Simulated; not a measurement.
# Hydrogen iodide (HI): vertical ionisation energy

Aim: the vertical ionisation energy of hydrogen iodide (HI), as cation minus neutral at the neutral's geometry, on several levels, and how well −ε(HOMO) stands in for it.

Method: unrestricted cation, the program's frozen cores in correlated methods; program: unnamed code, Gaussian basis.

Plan: UKS PBE-D4/def2-TZVPP; UKS r2SCAN-D4/def2-TZVPP; UKS PBE0-D4/def2-TZVPP; UKS B3LYP-D4/def2-TZVPP; UKS wB97X-V/def2-TZVPP; UKS wB97M-V/def2-TZVPP; UKS B2PLYP/def2-TZVPP; UHF-CCSD(T)/def2-TZVPP; UHF-CCSD(T)/def2-QZVPP; extrapolation to the limit; then −ε(HOMO) from the neutral's earlier runs with LDA (SPW92), PBE-D4, revPBE-D4, BLYP-D4, r2SCAN-D4, B97M-V, PBE0-D4, B3LYP-D4, r2SCANh-D4, r2SCAN0-D4, HSE06-D4, BHLYP-D4, CAM-B3LYP-D4, LC-ωPBE, ωB97X-V, ωB97M-V.

## 1. The geometry

All runs share one geometry, relaxed beforehand with PBE0-D4 in a triple-zeta def2 set. I takes the def2 core potential; no spin-orbit term is included.

SMILES `I`, 2 atoms, charge 0, spin multiplicity 1.

Atoms are counted from 1 here; the program's logs count them from 0.

Bond lengths: I1–H2 1.610 Å.

## 2. Cation, UKS PBE-D4/def2-TZVPP

File in.yaml:

```yaml
crystal:
  periodic: [false, false, false]
  atoms:
    - {symbol: I, position_ang: [-0.683884, 0.245795, -0.346161]}
    - {symbol: H, position_ang: [0.683884, -0.245795, 0.346161]}
basis:
  gaussian: {orbitals: def2-TZVPP}
total_charge: 1
magnetization: {spin_polarized: true, initial_magnetization: 1}
hamiltonian: {xc: pbe, dispersion: d4}
```

Further steps of the session: Cation, UKS r2SCAN-D4/def2-TZVPP; Cation, UKS PBE0-D4/def2-TZVPP; Cation, UKS B3LYP-D4/def2-TZVPP; Cation, UKS wB97X-V/def2-TZVPP; Cation, UKS wB97M-V/def2-TZVPP; Cation, UKS B2PLYP (frozen core)/def2-TZVPP; Cation, UHF-CCSD(T)/def2-TZVPP; Cation, UHF-CCSD(T)/def2-QZVPP.

Before running them: what should the planned runs give, taken together? Wanted: ionisation energy, CCSD(T)/CBS; nearest functional by difference; nearest −ε(HOMO); −ε(HOMO) of PBE; T1 of the cation.

The runs gave:

| quantity | value |
| --- | --- |
| ionisation energy, CCSD(T)/CBS | 10.72 eV |
| nearest functional by difference | B3LYP-D4 (-0.10 eV) |
| nearest −ε(HOMO) | LC-ωPBE (-0.12 eV) |
| −ε(HOMO) of PBE | 6.77 eV |
| T1 of the cation | 0.008 |

Energy differences with functionals land within 0.21 eV of the reference. −ε(HOMO) of PBE misses by 4.0 eV, since self-interaction lifts the level. Among orbital estimates LC-ωPBE comes nearest. Hartree-Fock falls 1.12 eV short, as the neutral has more correlation energy than the cation. Correlated methods include outer-core shells of I, which these sets cover unevenly. With outer-core shells in play the reference is unsure by up to some tenths of an eV, so close misses can't be ranked.

**Sources of the measured values.**

Hydrogen iodide is a heteronuclear diatomic molecule, described here as a gas by values taken from reference works.

The equilibrium H–I distance from microwave spectroscopy is $1.6090$ Å [9]. Other compilations give $1.608$ Å for the vapour [8] and $1.61$ Å, the latter resting mainly on molecular spectroscopy [7].

Infrared spectroscopy of the vapour places the H–I stretch at $2230\ \mathrm{cm^{-1}}$ [8]. The harmonic stretching constant, from a compilation of 1950, is $2309.53\ \mathrm{cm^{-1}}$ [15]. These are different quantities: anharmonicity puts the observed transition about $80\ \mathrm{cm^{-1}}$ below the harmonic constant, and it is the latter that corresponds to a frequency obtained from the curvature of the potential at its minimum.

For dissociation into gaseous hydrogen and iodine atoms at $298$ K, compiled thermochemical data give $71.3\ \mathrm{kcal\,mol^{-1}}$ [1]. A bond enthalpy at the same temperature, compiled from spectroscopic or mass-spectrometric work, is $71.4 \pm 0.2\ \mathrm{kcal\,mol^{-1}}$ [2], and a further tabulated bond energy is $70.5\ \mathrm{kcal\,mol^{-1}}$ [3]. Relative to a static well depth computed without spin–orbit coupling, the dissociation enthalpy at $298$ K is lowered by roughly $7\ \mathrm{kcal\,mol^{-1}}$ through the spin–orbit stabilisation of the free iodine atom and by roughly $3\ \mathrm{kcal\,mol^{-1}}$ through zero-point motion, while thermal terms raise it by roughly $1\ \mathrm{kcal\,mol^{-1}}$.

The enthalpy of formation of the gas from the elements, with solid iodine as the reference state, is positive. Values at $298$ K are $25.94\ \mathrm{kJ\,mol^{-1}}$ [4] and $25.9\ \mathrm{kJ\,mol^{-1}}$ [5]; another compilation gives a standard value of $26.50 \pm 0.1\ \mathrm{kJ\,mol^{-1}}$ [6]. The difference of about $0.6\ \mathrm{kJ\,mol^{-1}}$ exceeds the uncertainty quoted with the last figure, which is the one to prefer; the two lower values are outdated.

The electric dipole moment is small, with listed magnitudes of $0.45$ D [10] and $0.44$ D [12]. A value in SI units, $1.47 \times 10^{-30}\ \mathrm{C\,m}$ [11], also corresponds to $0.44$ D.

The mean polarisability, expressed as a volume, is $5.45$ Å$^3$ in one compilation [11] and $5.40$ Å$^3$ in an older one [13]. Molar refraction gives $5.12$ Å$^3$ [14], an older value that is somewhat low.

In the deuterated molecule DI, the nuclear quadrupole coupling of $^{127}\mathrm{I}$ has an absolute value of $1823$ MHz [16].

Sources

[1] a printed reference work, on bond dissociation energies of gaseous molecules
[2] a printed reference work, on ionic radii and diatomic bond strengths tables
[3] a printed reference work, on bond properties of heteronuclear diatomic molecules
[4] a printed reference work, on standard thermodynamic data of elements and compounds
[5] a printed reference work, on standard enthalpies of formation of common compounds
[6] a printed reference work, on standard thermodynamic data of inorganic substances
[7] a printed reference work, on bond energies and bond lengths of simple molecules
[8] a printed reference work, on XH stretching frequencies of simple hydrides
[9] a printed reference work, on bond lengths and angles of gas-phase inorganic molecules
[10] a printed reference work, on molecular shape, bond polarity and dipole moments
[11] a printed reference work, on molecular dipole moments, polarizabilities and electron affinities
[12] a printed reference work, on bond lengths and dipole moments of small molecules
[13] a printed reference work, on heats of formation and intermolecular forces of molecules
[14] a printed reference work, on dipole moments and polarizabilities of small molecules
[15] a printed reference work, on vibrational spectra and constants of diatomic molecules
[16] a printed reference work, on nuclear quadrupole coupling in diatomic halides

Cost: 27 of the runs behind this (inputs of 2 atoms) took 0.25 to 8.6 s of wall time each (median 0.7 s), on 2 threads (processor not recorded). For example: BLYP-D4/def2-TZVPP single point, 0.3 s; B3LYP-D4/def2-TZVPP single point, 0.4 s; r2SCANh-D4/def2-TZVPP single point, 0.65 s; r2SCAN-D4/def2-TZVPP single point, 0.8 s; wB97M-V/def2-TZVPP, 1.7 s; CCSD(T)/def2-QZVPP, 8.6 s. The times give a sense of scale, and aren't a controlled comparison. The program was a development build.
